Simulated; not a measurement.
MgSe: a prediction, then the measurements

These are results of DFT PBE, scalar-relativistic, plane waves, PAW, not measurements.

Cutoff 420 eV; k points 8×8×8 on the computed 2-atom cell (Γ-centred); Gaussian smearing, width 0.02 eV; no spin polarisation.

Relaxed structure:

```xyz
2
Lattice="0.0000 2.7538 2.7538 2.7538 0.0000 2.7538 2.7538 2.7538 0.0000" Properties=species:S:1:pos:R:3 pbc="T T T"
Mg    2.7538    2.7538    2.7538
Se    0.0000    0.0000    0.0000
```

```json
{
 "Space group": "Fm-3m (No. 225)",
 "Volume per atom": "140.9 bohr³",
 "Formation energy from the elements' standard states (uncorrected)": "-1.241 eV/atom",
 "Kohn–Sham band gap": "1.77 eV, indirect from Γ to X",
 "Orbital (Löwdin) character of the top 1 eV of the valence band": "Se 4p 97 %",
 "Orbital (Löwdin) character of the lowest 1 eV of the conduction band": "Mg 3s 77 %, Se 4p 9 %, unprojected 10 %",
 "Electron masses at the edge by direction of the standard setting (m_e; one valley, along these axes only; no spin-orbit coupling)": "x: 0.48; y: 0.24; z: 0.24",
 "Hole masses at the edge by direction of the standard setting (m_e; one valley, along these axes only; no spin-orbit coupling)": "x: 0.82, 0.82, 0.16; y: 0.82, 0.82, 0.16; z: 0.82, 0.82, 0.16",
 "Electronic dielectric constant xx, yy, zz (independent particles)": "7.2, 7.2, 7.2",
 "Bader charge by site (e)": "Mg (1 in the cell) 1.64, Se (1 in the cell) -1.64"
}
```

**Against measurements.**

A measured lattice constant a of MgSe is 5.451 Å (a printed reference work (textbook)); the calculated 5.508 Å exceeds it by 1.0 %. The calculation is for 0 K without zero-point motion.

The cell was relaxed from a distorted copy of a database structure. Kohn–Sham gaps at this level usually fall short of measured ones. Löwdin shares on free-atom orbitals overweight diffuse shells in the empty bands.

Cost: 3 of the runs behind this (inputs of 2 atoms) took 6.1 to 37 s of wall time each, on one thread of Intel Xeon at 2.5 GHz (Skylake/Cascade Lake). Of these: PBE cell relaxation, 6.1 s; PBE single point, 26 s. Launch command: `dft run input.yaml --threads 1 --pin off --max-ram 2560MiB --backend cpu --events-out ev --progress --plain --runs-dir out`. The times give a sense of scale, and aren't a controlled comparison. The hosts were shared, so the times are rough. The program was a development build.
